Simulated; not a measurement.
# ZnSnP2: the cost of one run

Method: DFT PBEsol, scalar-relativistic, plane waves, PAW.

**1. Starting point**

The structure is tetragonal, space group I-42d (No. 122). Conventional cell: a = 5.648 Å, b = 5.648 Å, c = 11.324 Å, α = 90.00°, β = 90.00°, γ = 90.00°. Zn (site symmetry -4) has 4 P at 2.38 Å as nearest neighbours. Around Sn (site symmetry -4) lie 4 P at 2.52 Å. Around P (site symmetry 2) lie 2 Zn at 2.38 Å and 2 Sn at 2.52 Å.

Structure file:

```
CELL_PARAMETERS angstrom
-2.82375 2.82375 5.66217
2.82375 -2.82375 5.66217
2.82375 2.82375 -5.66217
ATOMIC_POSITIONS crystal
Zn 0.75000 0.25000 0.50000
Zn 0.00000 0.00000 0.00000
Sn 0.25000 0.75000 0.50000
Sn 0.50000 0.50000 0.00000
P 0.37500 0.35362 0.47862
P 0.64638 0.12500 0.02138
P 0.10362 0.62500 0.97862
P 0.87500 0.89638 0.52138
```

The structure comes from the Materials Project (structure only).

**5. Setting up the map**

The energy is mapped over two homogeneous strains (x along [1 0 0], y along [0 1 0], z along [0 0 1] of the conventional cell).

The axes are (1) engineering shear strain xz: 7 values from −22.0 %; (2) normal strain along z: 7 values from −11.0 %.

Nothing else is relaxed (fractional coordinates fixed). Energies count from the relaxed crystal. Points are written as (first, second).

(The set-up runs are not shown.)

**6. Grid point (−22.0 %, −11.0 %)**

Input file input.yaml:

```yaml
crystal:
  lattice:
    - [-3.4310647537, 2.8105826831, 5.3294281206]
    - [2.1901006125, -2.8105826831, 4.7110999303]
    - [3.4310647537, 2.8105826831, -5.3294281206]
  atoms:
    - { symbol: Zn, position: [0.75, 0.25, 0.5] }
    - { symbol: Zn, position: [0.0, 0.0, 0.0] }
    - { symbol: Sn, position: [0.25, 0.75, 0.5] }
    - { symbol: Sn, position: [0.5, 0.5, 0.0] }
    - { symbol: P, position: [0.375, 0.3504879709, 0.4754879709] }
    - { symbol: P, position: [0.6495120291, 0.125, 0.0245120291] }
    - { symbol: P, position: [0.1004879709, 0.625, 0.9754879709] }
    - { symbol: P, position: [0.875, 0.8995120291, 0.5245120291] }
basis:
  ecutwfc: 520.0
kpoints:
  mp_grid: { grid: [8, 8, 8] }
hamiltonian:
  xc: pbesol
scf:
  occupations: { method: gaussian, width: 0.05 }
output:
  forces: true
  stress: true
  eigenvalues: true
```

Launch:

```sh
$ dft run input.yaml --threads 2 --pin off --max-ram 4096MiB --backend cpu --events-out ev --progress --plain --runs-dir out
```

**Question.** How long does this run take on 2 threads of Intel Xeon 6975P-C (Granite Rapids), shared host, and how much memory does it need?

About 43 s, with a peak of 1.2 GiB.
